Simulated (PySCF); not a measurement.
**AsF3 (arsenic trifluoride): CAM-B3LYP/cc-pVDZ**

Aim: the vertical singlet–triplet gap of AsF3 (arsenic trifluoride) at CAM-B3LYP/cc-pVDZ, from 2 runs. The job is set up through a Python script.

The calculation is run with PySCF 2.14.0.

2 further runs of the same task are left out: 2 set aside as unsound or not needed. Runs told in other sessions of the task aren't counted.

**What is known from experiment.**

Arsenic trifluoride is a pyramidal molecule of C₃ᵥ symmetry. The values below are for the gas and are taken from reference works.

The As–F bond length is given as 1.706 Å [8], as 1.710 Å from electron diffraction and microwave work [7], and, in an older value, as 1.712 ± 0.005 Å [9]. The F–As–F angle is given as 95.8° [5], 95.9°, again from electron diffraction and microwave work [7], and 96.2° [6]. These values span 0.006 Å and 0.4°. A rotational constant of 0.1961011 cm⁻¹ is listed [10]; its size matches B, for rotation about an axis perpendicular to the threefold axis. Arsenic and fluorine each have a single stable isotope, so it refers to one isotopologue.

The vibrational frequencies are 738.5 cm⁻¹ for the symmetric stretch ν₁ (A₁), 336.8 cm⁻¹ for the symmetric bend ν₂ (A₁), 698.8 cm⁻¹ for the degenerate stretch ν₃ (E) and 262.0 cm⁻¹ for the degenerate bend ν₄ (E) [4]. Anharmonicity places observed stretching fundamentals below the harmonic frequencies, here by roughly 1%, which is far more than the last quoted digit.

The electric dipole moment is 2.59 ± 0.05 D [3]. In the ultraviolet photoelectron spectrum the first band, assigned to ionisation from an a₁ orbital, has a vertical energy of 13.00 eV [11].

The enthalpy of formation of the gas from the elements is −187.80 kcal/mol at 298 K and −186.82 kcal/mol at 0 K [2]. An older compilation gives −218.3 kcal/mol at 25 °C [1]; this is about 30 kcal/mol more negative than the usual value, near −188 kcal/mol, and is doubtful. Zero-point energy is greater in the molecule than in the elements from which it forms, so a static reaction energy should be more negative than the 0 K enthalpy, by roughly 2 kcal/mol.

Sources

[1] a printed reference work, on standard heats of formation of inorganic compounds
[2] a printed reference work, on standard thermochemical data for arsenic and barium compounds
[3] a printed reference work, on gas-phase electric dipole moments of inorganic molecules
[4] a printed reference work, on vibrational frequencies of pyramidal inorganic molecules and ions
[5] a printed reference work, on bond angles and electron pair repulsion in molecules
[6] a printed reference work, on shapes of AB3 molecules and bond angles
[7] a printed reference work, on gas-phase structures of small inorganic molecules
[8] a printed reference work, on bond lengths and angles of gas-phase molecules
[9] a printed reference work, on bonding and structure of organoarsenic and organoantimony compounds
[10] a printed reference work, on rotational constants and geometries of four-atomic molecules
[11] a printed reference work, on ultraviolet photoelectron ionization energies of small molecules

This is context; the session makes no direct comparison.

## Step 1: Starting point

The species is AsF3 (4 atoms), meant as a singlet with charge 0. SMILES: `F[As](F)F`. The shape comes from GFN2-xTB, which is rough for such elements, and wasn't checked as a minimum.

Bond lengths: F1–As2 1.720 Å, As2–F3 1.720 Å, As2–F4 1.720 Å. Angles: F1–As2–F3 92.9°, F1–As2–F4 92.8°, F3–As2–F4 92.8°.

## Step 2: A single-point energy at CAM-B3LYP/cc-pVDZ

Input file calc.py:

```python
from pyscf import gto, dft

molecule = gto.Mole()
molecule.atom = '''
F     -0.798390     0.757346     2.525959
As    -0.932089    -0.922583    -0.253582
F      2.251590    -1.574747    -0.201747
F     -0.521130     1.739984    -2.070630
'''
molecule.verbose = 3
molecule.max_memory = 1860
molecule.basis = 'cc-pvdz'
molecule.unit = 'bohr'
molecule.build()

mf = dft.RKS(molecule)
mf.xc = 'cam-b3lyp'
mf.conv_tol = 1e-10
mf.grids.level = 5
mf.kernel()
if not mf.converged:
    mf = mf.newton().run(mf.mo_coeff, mf.mo_occ)

e_final = mf.e_tot
print(f'total energy: {e_final:.8f} hartree')
```

Run with:

```sh
$ OMP_NUM_THREADS=1 python calc.py
```

Output:

```text
converged SCF energy = -2535.50159647072
total energy: -2535.50159647 hartree
```

It took 16 s on 1 thread of Arm Neoverse V2, shared host; peak memory 0.36 GiB.

## Step 3: The triplet at the same level

Input file input.py:

```python
from pyscf import gto, dft

mol = gto.M(
    atom=[
    ('F', (-0.422490, 0.400770, 1.336680)),
    ('As', (-0.493240, -0.488210, -0.134190)),
    ('F', (1.191490, -0.833320, -0.106760)),
    ('F', (-0.275770, 0.920760, -1.095730)),
],
    basis='cc-pvdz',
    verbose=3,
    max_memory=1860,
    spin=2,
)

mf = dft.UKS(mol, xc='cam-b3lyp')
mf.grids.level = 5
mf.conv_tol = 1e-10
mf.kernel()
if not mf.converged:
    mf = mf.newton().run(mf.mo_coeff, mf.mo_occ)

energy = mf.e_tot
print('E(%s) = %.9f' % ('CAM-B3LYP', energy))
```

Run with:

```sh
$ OMP_NUM_THREADS=1 python input.py
```

Output:

```text
WARN: HOMO -0.0387551836966985 >= LUMO -0.378001972342452

WARN: HOMO -0.207662068529495 >= LUMO -0.24538238998599

WARN: HOMO -0.189440735134786 >= LUMO -0.243208185636531

WARN: HOMO -0.182284245895263 >= LUMO -0.223768386039765

WARN: HOMO -0.184311226213511 >= LUMO -0.22311610088558

WARN: HOMO -0.184276670183668 >= LUMO -0.22282307615114

WARN: HOMO -0.184195032745234 >= LUMO -0.222602256453975

WARN: HOMO -0.184280160538049 >= LUMO -0.222661563543483

WARN: HOMO -0.184283379756331 >= LUMO -0.222657559979707

WARN: HOMO -0.184265786548158 >= LUMO -0.222635784914221

WARN: HOMO -0.184266331310438 >= LUMO -0.222638998822332

WARN: HOMO -0.184267849403692 >= LUMO -0.222640870709551

WARN: HOMO -0.18426767805455 >= LUMO -0.222639816775032

WARN: HOMO -0.184268138882063 >= LUMO -0.222640093109457

WARN: HOMO -0.184268431346839 >= LUMO -0.2226399969189

WARN: HOMO -0.184272034071284 >= LUMO -0.222640093760212

WARN: HOMO -0.184320386432606 >= LUMO -0.222641178758845

WARN: HOMO -0.184317412125829 >= LUMO -0.222640480225507

WARN: HOMO -0.184393394840219 >= LUMO -0.222641284521418

WARN: HOMO -0.18434168755879 >= LUMO -0.222641351817952

WARN: HOMO -0.184385992447878 >= LUMO -0.222640665913128

WARN: HOMO -0.184349802878855 >= LUMO -0.222641904916028

WARN: HOMO -0.184243402198188 >= LUMO -0.222642525829724

WARN: HOMO -0.184360274735398 >= LUMO -0.222641992113445

WARN: HOMO -0.184282024243893 >= LUMO -0.222642437148008

WARN: HOMO -0.184293422595687 >= LUMO -0.222642479650922

WARN: HOMO -0.18427672918876 >= LUMO -0.222642521142691

WARN: HOMO -0.184276073118507 >= LUMO -0.222642521388117

converged SCF energy = -2535.27140139585  <S^2> = 2.0058301  2S+1 = 3.0038842
E(CAM-B3LYP) = -2535.271401396
```

Run time: 58 s. Hardware: 1 thread of Arm Neoverse V2, shared host; peak memory 0.38 GiB.

## Step 4: Outcome

At CAM-B3LYP/cc-pVDZ:

```
                                        quantity           value
                           singlet: total energy  -2535.50160 Eh
                          singlet: dipole moment          2.93 D
                            singlet: HOMO energy       -11.14 eV
                            singlet: LUMO energy         0.29 eV
                          singlet: HOMO–LUMO gap        11.43 eV
                           triplet: total energy  -2535.27140 Eh
                          triplet: dipole moment          2.52 D
     triplet: HOMO energy (highest over α and β)        -5.01 eV
                                   triplet: ⟨S²⟩           2.006
vertical energy of the triplet above the singlet        6.264 eV
```

What this shows: At this shape the triplet lies 6.26 eV (144 kcal/mol) above the singlet. Mulliken charges (triplet) run from -0.29 on F3 to +0.82 on As2; they depend strongly on the basis.
